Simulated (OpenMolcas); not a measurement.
# One shape, several levels: BrF (bromine fluoride)

Aim: a comparison of 6 runs (HF/cc-pVTZ, B3LYP/6-31G*, B2PLYP/cc-pVTZ, TPSS/cc-pVTZ, CCSD(T)/cc-pVTZ) of BrF (bromine fluoride). 

The results are computed with OpenMolcas 26.06.

**Experimental background.**

All values here are compiled ones for gaseous BrF, better suited to checking a calculation broadly than to fine tests.

The bond length is given as 1.76 Å, mainly from molecular spectroscopy [4], and as 1.7556 Å [5]. The second is an older value, slightly below the usual equilibrium length of 1.76 Å, so its last two digits should carry little weight.

The bond dissociation energy is 59.4 kcal/mol at 298 K [9]. The same figure recurs elsewhere [10][11] and counts once; it is old, and some later compilations give more. A static calculation without spin-orbit coupling should come out roughly 4 kcal/mol higher, mostly because of the splitting in atomic bromine. Zero-point energy, about 1 kcal/mol, is nearly cancelled by the thermal correction to 298 K.

The formation enthalpy is −58.6 kJ/mol at 298.15 K [1], −12.1 ± 0.4 kcal/mol (about −51 kJ/mol) at 0 K [3], and −93.8 kJ/mol in another compilation [2]. The first two agree once the heat content of the elements, chiefly condensed bromine, is allowed for. Combined with the enthalpies of the gaseous atoms, −58.6 kJ/mol also reproduces the dissociation energy above, whereas −93.8 kJ/mol would require a bond stronger by some 35 kJ/mol and is doubtful.

The dipole moment is listed as 1.42 D [6] and 1.29 D [7]. The lower figure is an old microwave value, and later measurements support the higher.

The ⁷⁹Br quadrupole coupling is 1089.0 MHz in magnitude [8], an old value that tests the size of the computed field gradient but not its sign.

Sources

[1] a printed reference work, on standard electrode potentials and thermochemical data tables
[2] a printed reference work, on standard thermodynamic properties of inorganic substances
[3] a printed reference work, on enthalpies of formation of small gas molecules
[4] a printed reference work, on bond energies and bond lengths of simple molecules
[5] a printed reference work, on bond force constants and lengths of diatomic molecules
[6] a printed reference work, on molecular shape, bond polarity and dipole moments
[7] a printed reference work, on preparation and properties of halogen fluorides
[8] a printed reference work, on nuclear quadrupole coupling in diatomic halides
[9] a printed reference work, on bond dissociation energies of gaseous molecules
[10] a printed reference work, on lone pairs, electronegativity and diatomic bond energies
[11] a printed reference work, on thermodynamic properties of gaseous interhalogen compounds

This is context; the session makes no direct comparison.

**1. The structure to begin with**

The species is BrF (2 atoms), meant as a singlet with charge 0. As SMILES, `FBr`. Geometry: relaxed at PBE0-D4/def2-TZVP.

Bond lengths: F1–Br2 1.754 Å.

**2. Energy and forces at HF/cc-pVTZ (run 1)**

Input file calc.inp:

```
&GATEWAY
BasLib
$CurrDir
Coord
2
angstrom
F        0.000000       0.000000       0.023210
Br       0.000000       0.000000       1.776730
Basis
cc-pVTZ
Group
NoSym
&SEWARD
&SCF
Thresholds
1e-10 1e-07 1e-07 1e-05
PrOrbitals
1 1
&ALASKA
```

The basis set cc-pVTZ is read from a file made from the Basis Set Exchange's data (not shown).

The run is started by

```bash
$ export MOLCAS_MEM=1860
$ pymolcas calc.inp > calc.log
```

The log of the run:

```text
--- Start Module: gateway ---
[...]
--- Stop Module: gateway /rc=_RC_ALL_IS_WELL_ ---
[...]
      Basis functions           73
[...]
--- Start Module: scf ---
[...]
       Convergence after  13 Iterations
[...]
::    Total SCF energy                              -2671.8654569387
[...]
      Total spin, S                                     0.0000000000
[...]
      Total electronic charge=   44.000000
      Total            charge=   -0.000000
[...]
      Dipole Moment (debye):
      Origin of the operator (angstrom)=    0.0000    0.0000    1.4365
                   X=  3.8505E-15               Y= -3.4282E-15               Z=  1.7230E+00           Total=  1.7230E+00
      Quadrupole Moment (debye*angstrom):
[...]
--- Stop Module: scf /rc=_RC_ALL_IS_WELL_ ---
[...]
--- Start Module: alaska ---
[...]
 *              Molecular gradients               *
 **************************************************
  Irreducible representation: a
 ------------------------------------------------------------------------------------------
                              X                       Y                       Z
 ------------------------------------------------------------------------------------------
  F1               -1.01978850247384E-15   -1.40205702912640E-15   -2.21991790905172E-02
  BR2               1.01978850247384E-15    1.40205702912640E-15    2.21991790905101E-02
 ------------------------------------------------------------------------------------------
--- Stop Module: alaska /rc=_RC_ALL_IS_WELL_ ---
[...]
```

Run time: 5.7 s. Hardware: 1 thread of Intel Xeon 6975P-C (Granite Rapids), shared host; peak memory 0.43 GiB.

**3. Energy and gradient at B3LYP/6-31G(d) (spherical functions) (run 2)**

Input file input.xyz:

```xyz
2

F      0.000000     0.000000     0.023210
Br     0.000000     0.000000     1.776730
```

Input file job.input:

```
&gateway
baslib
$CurrDir
coord
input.xyz
basis
6-31Gs
group
NoSym
&seward
gridinput
Grid=UltraFine
End of Grid
&scf
ksdft
B3LYP
thresholds
1e-10 1e-07 1e-07 1e-05
prorbitals
0
&alaska
```

The basis set 6-31G* is read from a file made from the Basis Set Exchange's data (not shown).

The run is started by

```bash
$ export MOLCAS_MEM=1860
$ pymolcas job.input > job.log
```

The log of the run:

```text
--- Start Module: gateway ---
[...]
--- Stop Module: gateway /rc=_RC_ALL_IS_WELL_ ---
[...]
      Basis functions           46
[...]
--- Start Module: scf ---
[...]
       Convergence after  12 Iterations
[...]
::    Total KS-DFT energy                           -2673.6386405490
[...]
      Total spin, S                                     0.0000000000
[...]
      Total electronic charge=   44.000000
      Total            charge=   -0.000000
[...]
      Dipole Moment (debye):
      Origin of the operator (angstrom)=    0.0000    0.0000    1.4365
                   X=  4.0020E-15               Y=  2.3422E-15               Z=  1.3343E+00           Total=  1.3343E+00
      Quadrupole Moment (debye*angstrom):
[...]
--- Stop Module: scf /rc=_RC_ALL_IS_WELL_ ---
[...]
--- Start Module: alaska ---
[...]
 *              Molecular gradients               *
 **************************************************
  Irreducible representation: a
 ------------------------------------------------------------------------------------------
                              X                       Y                       Z
 ------------------------------------------------------------------------------------------
  F1                3.65052156921913E-17   -4.75233513848156E-17    2.04507415956563E-02
  BR2              -4.12663874751190E-17    3.79179704659766E-17   -2.04507415956705E-02
 ------------------------------------------------------------------------------------------
--- Stop Module: alaska /rc=_RC_ALL_IS_WELL_ ---
[...]
```

Run time: 6 s. Hardware: 1 thread of Intel Xeon 6975P-C (Granite Rapids), shared host; peak memory 0.38 GiB.

Runs 3 to 5 aren't shown in full; the table further down has their settings and results.

**4. A single-point energy at CCSD(T)/cc-pVTZ (run 6)**

Input file job.inp:

```
>>> EXPORT MOLCAS_PRINT=2

&GATEWAY
 BASLIB
 $CurrDir
 COORD
 2
 angstrom
 F        0.000000       0.000000       0.023210
 Br       0.000000       0.000000       1.776730
 BASIS
 cc-pVTZ
 GROUP
 NoSym

&SEWARD

&SCF
 THRESHOLDS
 1e-10 1e-07 1e-07 1e-05
 PRORBITALS
 1 1

&RASSCF
 FILEORB
 $Project.ScfOrb
 SPIN
 1
 NACTEL
 0 0 0
 INACTIVE
 22
 RAS2
 0
 OUTORBITALS
 Canonical
 ORBLISTING
 Nothing

&MOTRA
 JOBIPH
 FROZEN
 10

&CCSDT
 CCT
 TRIPLES
 2
 ITERATIONS
 80
 ACCURACY
 1e-08
 EXTRAPOLATION
 5 4
```

The basis set cc-pVTZ is read from a file made from the Basis Set Exchange's data (not shown).

The run is started by

```bash
$ export MOLCAS_MEM=1860
$ pymolcas job.inp > job.log
```

The log of the run:

```text
--- Start Module: gateway ---
[...]
--- Stop Module: gateway /rc=_RC_ALL_IS_WELL_ ---
[...]
      Basis functions           73
[...]
       Convergence after  13 Iterations
[...]
::    Total SCF energy                              -2671.8654569387
[...]
      Total spin, S                                     0.0000000000
[...]
      Number of active orbitals                  0
[...]
      Spin quantum number                      0.0
[...]
      Active orbitals                            0
[...]
      Number of CSFs                             1
[...]
      Number of root(s) required                 1
[...]
      Convergence after  4 iterations
[...]
      Natural orbitals and occupation numbers for root  1
      ************************************************************************************************************************
      *                                                    Final results                                                     *
      ************************************************************************************************************************
[...]
::    RASSCF root number  1 Total energy:  -2671.86545694
[...]
      Total electronic charge=   44.000000
      Total            charge=   -0.000000
[...]
      Dipole Moment (debye):
      Origin of the operator (angstrom)=    0.0000    0.0000    1.4365
                   X=  3.8505E-15               Y= -3.4282E-15               Z=  1.7230E+00           Total=  1.7230E+00
      Quadrupole Moment (debye*angstrom):
[...]
--- Start Module: motra ---
[...]
      *** WARNING: Default frozen orbitals is overwritten by user input.
      *** Default values:  15
[...]
--- Stop Module: motra /rc=_RC_ALL_IS_WELL_ ---
--- Start Module: ccsdt ---
[...]
      Convergence after                    15  Iterations
      Total energy (diff) :   -2672.35537316      -0.00000001
[...]
 METHOD                       : CCSD+T(CCSD)+<T3(1)WT1> = CCSD(T)
[...]
       CCSD     =     -2672.3553731575817
[...]
--- Stop Module: ccsdt /rc=_RC_ALL_IS_WELL_ ---
[...]
```

Run time: 25 s. Hardware: 1 thread of Intel Xeon 6975P-C (Granite Rapids), shared host; peak memory 0.43 GiB.

**5. All runs side by side**

```
run                               level  integration grid  Cartesian functions   energy (Eh)  dipole moment (D) of the reference  HOMO energy (eV)  LUMO energy (eV)  wall time
  1                          HF/cc-pVTZ                 –                   no  -2671.865457                                1.72            -12.28              0.94      5.7 s
  2  B3LYP/6-31G* (spherical functions)         UltraFine                   no  -2673.638641                                1.33             -8.29             -3.29        6 s
  3  B3LYP/6-31G* (Cartesian functions)         UltraFine                  yes  -2673.648445                                1.33             -8.29             -3.30        6 s
  4                      B2PLYP/cc-pVTZ         UltraFine                   no  -2673.568078                                1.53            -10.11             -1.71      8.1 s
  5                        TPSS/cc-pVTZ         UltraFine                   no  -2673.935846                                1.22             -7.44             -4.29       14 s
  6                     CCSD(T)/cc-pVTZ                 –                   no  -2672.372278                                1.72            -12.28              0.94       25 s
```

**6. Results**

| quantity | value |
| --- | --- |
| run 6: total energy | -2672.37228 Eh |
| run 6: dipole moment (mean-field density) | 1.72 D |
| run 6: HOMO energy (Hartree–Fock orbitals) | -12.28 eV |
| run 6: LUMO energy (Hartree–Fock orbitals) | 0.94 eV |
| run 6: HOMO–LUMO gap (Hartree–Fock orbitals) | 13.22 eV |
| run 6: correlation energy (10 core orbitals frozen) | -506.8 mEh |
| run 6: (T) correction | -16.90 mEh |

Over runs 1, 2, 3, 4, 5 the dipole moment (its size) runs from 1.22 D (TPSS/cc-pVTZ) to 1.72 D (HF/cc-pVTZ). Over runs 1, 2, 3, 4, 5 the HOMO–LUMO gap runs from 3.15 eV (TPSS/cc-pVTZ) to 13.22 eV (HF/cc-pVTZ). Exact exchange widens orbital gaps. For B2PLYP the log adds the whole second-order term; the table takes 0.27 of it, as the functional is defined. Totals of different functionals can't be ranked against each other. All runs together took 65 s, the longest 25 s.
